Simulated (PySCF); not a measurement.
**S2O (Disulfur monoxide): levels of theory compared**

Wanted: a comparison of 6 runs (B2PLYP/def2-TZVP, B3LYP/def2-TZVP, M06-2X/def2-TZVP, SVWN5/def2-TZVP, revPBE/def2-TZVP, CCSD(T)/def2-TZVP) of S2O (Disulfur monoxide). The job is set up through a Python script.

Program for the calculation: PySCF 2.14.0.

2 further runs of the same task are left out: 2 set aside as unsound or not needed.

**What is known from experiment.**

The species is the bent gas-phase molecule with the atom order S–S–O; all the values are compiled ones from reference works. Its geometry comes from infrared and microwave spectroscopy and is given under several definitions of structure, which treat zero-point vibration differently and so need not coincide. The S–O distance is 1.45621 ± 0.00013 Å as the equilibrium value r_e, 1.4554 ± 0.0003 Å in the mass-dependent structure r_m^ρ, 1.4586 ± 0.0019 Å in the substitution structure r_s and 1.457 ± 0.015 Å in the effective structure r_0 [4]. These span about 0.003 Å, and the gap of 0.0008 Å between r_e and r_m^ρ exceeds their combined uncertainties. For comparison with a computed energy minimum, r_e is the appropriate S–O distance, since the other three are not defined at the minimum. The S–S distance is 1.8840 ± 0.0002 Å (r_m^ρ), 1.8852 ± 0.0022 Å (r_s) and 1.887 ± 0.012 Å (r_0) [4], three values that agree within their uncertainties. Of these, r_m^ρ is designed to approximate the equilibrium distance most closely, but the S–O results show that it can depart from r_e by more than its quoted error. The S–S–O angle depends little on the definition: it is 117.876 ± 0.004° at equilibrium, 117.89 ± 0.01° for r_m^ρ, 117.91 ± 0.17° for r_s and 118.01 ± 0.43° for r_0 [4], while another compilation gives an r_0 angle of 118° [3].

The rotational constants from rotational spectroscopy, in the A-reduction, are A = 41915.44 MHz, B = 5059.1 MHz and C = 4507.16 MHz [6]. A second compilation lists A₀ = 1.398 cm⁻¹, B₀ = 0.169 cm⁻¹ and C₀ = 0.150 cm⁻¹ for the ground vibrational level [3], and the two sets agree after conversion of units, to the digits given. With B and C close together and A much larger, the molecule is a near-prolate asymmetric top. The total electric dipole moment is 1.47 D [5]. The first ionisation energy of the SSO isomer is 10.584 ± 0.005 eV [2]. The enthalpy of formation of the ideal gas from the elements at 0 K is −12.75 ± 0.25 kcal/mol [1]. This enthalpy includes the molecule's zero-point energy, roughly 3 kcal/mol, which has to be added to a static electronic energy, with the corresponding terms for the elements, before the two are compared.

Sources

[1] a printed reference work, on enthalpies of formation of small gas molecules
[2] a printed reference work, on ionisation energies of gas-phase atoms and small molecules
[3] a printed reference work, on rotational constants and geometry of small molecules
[4] a printed reference work, on Structures of small inorganic molecules from spectroscopy
[5] a printed reference work, on electric dipole moments of small molecules
[6] a printed reference work, on rotational and centrifugal distortion constants of asymmetric rotors

This is context; the session makes no direct comparison.

## 1. The system as given

S2O has 3 atoms, charge 0, and is taken as a singlet. SMILES: `O=S=S`. The O1–S2 distance was set to 2.180 Å, away from the relaxed value.

Bond lengths: S2–S3 1.880 Å. A long bond or contact: O1–S2 2.180 Å.

## 2. A single-point energy at B2PLYP/def2-TZVP (run 1)

input.py

```python
from pyscf import gto, dft, mp

mol = gto.Mole()
mol.atom = '''
O    0.412887   1.908753   0.665277
S    0.529120  -0.205510   0.148940
S   -0.980740  -0.998510  -0.642110
'''
mol.verbose = 3
mol.basis = 'def2-tzvp'
mol.max_memory = 1860
mol.spin = 0
mol.build()

mf = dft.RKS(mol, xc='0.53*HF + 0.47*B88, 0.73*LYP')
mf.grids.level = 5
mf.conv_tol = 1e-10
mf.kernel()
if not mf.converged:
    mf = mf.newton().run(mf.mo_coeff, mf.mo_occ)

pt = mp.MP2(mf, frozen=11).run()
etot = mf.e_tot + 0.27 * pt.e_corr
print('PT2 part  %.8f' % (0.27 * pt.e_corr))
print(f'total energy: {etot:.8f} hartree')
```

The run is started by

```console
$ OMP_NUM_THREADS=1 python input.py
```

The program printed:

```text
converged SCF energy = -870.977709746122
E(RMP2) = -871.766764407805  E_corr = -0.789054661682963
E(SCS-RMP2) = -871.746439783847  E_corr = -0.768730037724822
PT2 part  -0.21304476
total energy: -871.19075450 hartree
```

Wall time 19 s (1 thread of Arm Neoverse V2, shared host); peak memory 0.53 GiB.

## 3. The energy at B3LYP/def2-TZVP (run 2)

job.py

```python
from pyscf import gto, dft

system = gto.M(
    atom='O 0.412887 1.908753 0.665277; S 0.529120 -0.205510 0.148940; S -0.980740 -0.998510 -0.642110',
    verbose=3,
    max_memory=1860,
    basis='def2-tzvp',
)

calc0 = dft.RKS(system, xc='b3lyp')
calc0.grids.level = 5
calc0.conv_tol = 1e-10
calc0.kernel()
if not calc0.converged:
    calc0 = calc0.newton().run(calc0.mo_coeff, calc0.mo_occ)

energy = calc0.e_tot
print('Final energy', energy)
```

The run is started by

```console
$ OMP_NUM_THREADS=1 python job.py
```

The program printed:

```text
converged SCF energy = -871.532523925874
Final energy -871.5325239258742
```

Wall time 16 s (1 thread of Arm Neoverse V2, shared host); peak memory 0.53 GiB.

Runs 3 to 5 aren't shown in full; the table further down has their settings and results.

## 4. A single-point energy at CCSD(T)/def2-TZVP (run 6)

input.py

```python
from pyscf import gto, cc

mol = gto.M(
    atom='''
O      0.412887     1.908753     0.665277
S      0.529120    -0.205510     0.148940
S     -0.980740    -0.998510    -0.642110
''',
    basis='def2-tzvp',
    verbose=3,
    max_memory=1860,
    spin=0,
)

myscf = mol.RHF()
myscf.conv_tol = 1e-10
myscf.kernel()
if not myscf.converged:
    myscf = myscf.newton().run(myscf.mo_coeff, myscf.mo_occ)

mycc = cc.CCSD(myscf, frozen=11)
mycc.kernel()
e_t = mycc.ccsd_t()
e_final = mycc.e_tot + e_t
print('Final energy', e_final)
```

The run is started by

```console
$ OMP_NUM_THREADS=1 python input.py
```

The program printed:

```text
converged SCF energy = -869.76275990546
E(CCSD) = -870.3777530880725  E_corr = -0.6149931826126687
CCSD(T) correction = -0.0786725437257326
Final energy -870.4564256317982
```

Run time: 60 s. Hardware: 1 thread of Arm Neoverse V2, shared host; peak memory 0.66 GiB.

## 5. The series

```tsv
run	level	frozen core orbitals	integration grid	energy (Eh)	dipole moment (D) of the reference	HOMO energy (eV)	LUMO energy (eV)	wall time
1	B2PLYP/def2-TZVP	11	5	-871.190755	4.41	-8.82	-4.36	19 s
2	B3LYP/def2-TZVP	–	5	-871.532524	4.01	-7.69	-5.55	16 s
3	M06-2X/def2-TZVP	–	5	-871.399204	4.58	-9.07	-4.71	39 s
4	SVWN5/def2-TZVP	–	5	-868.273326	3.88	-6.27	-6.08	17 s
5	revPBE/def2-TZVP	–	5	-871.370395	3.65	-6.09	-5.84	21 s
6	CCSD(T)/def2-TZVP	11	–	-870.456426	3.45	-10.11	-1.92	60 s
```

## 6. Outcome

| quantity | value |
| --- | --- |
| run 6: total energy | -870.45643 Eh |
| run 6: dipole moment (Hartree–Fock density) | 3.45 D |
| run 6: HOMO energy (Hartree–Fock orbitals) | -10.11 eV |
| run 6: LUMO energy (Hartree–Fock orbitals) | -1.92 eV |
| run 6: HOMO–LUMO gap (Hartree–Fock orbitals) | 8.19 eV |
| run 6: correlation energy (11 core orbitals frozen) | -693.7 mEh |
| run 6: (T) correction | -78.67 mEh |
| run 6: T1 diagnostic | 0.135 |

**Reading.** Over runs 1, 2, 3, 4, 5 the dipole moment (its size) runs from 3.65 D (revPBE/def2-TZVP) to 4.58 D (M06-2X/def2-TZVP). Over runs 1, 2, 3, 4, 5 the HOMO–LUMO gap runs from 0.19 eV (SVWN5/def2-TZVP) to 4.46 eV (B2PLYP/def2-TZVP). A double hybrid's value is that of its SCF part. Totals of different functionals can't be ranked against each other. In run 6 the T1 diagnostic is large, so a single reference may not serve. All runs together took 2.9 min, the longest 60 s.
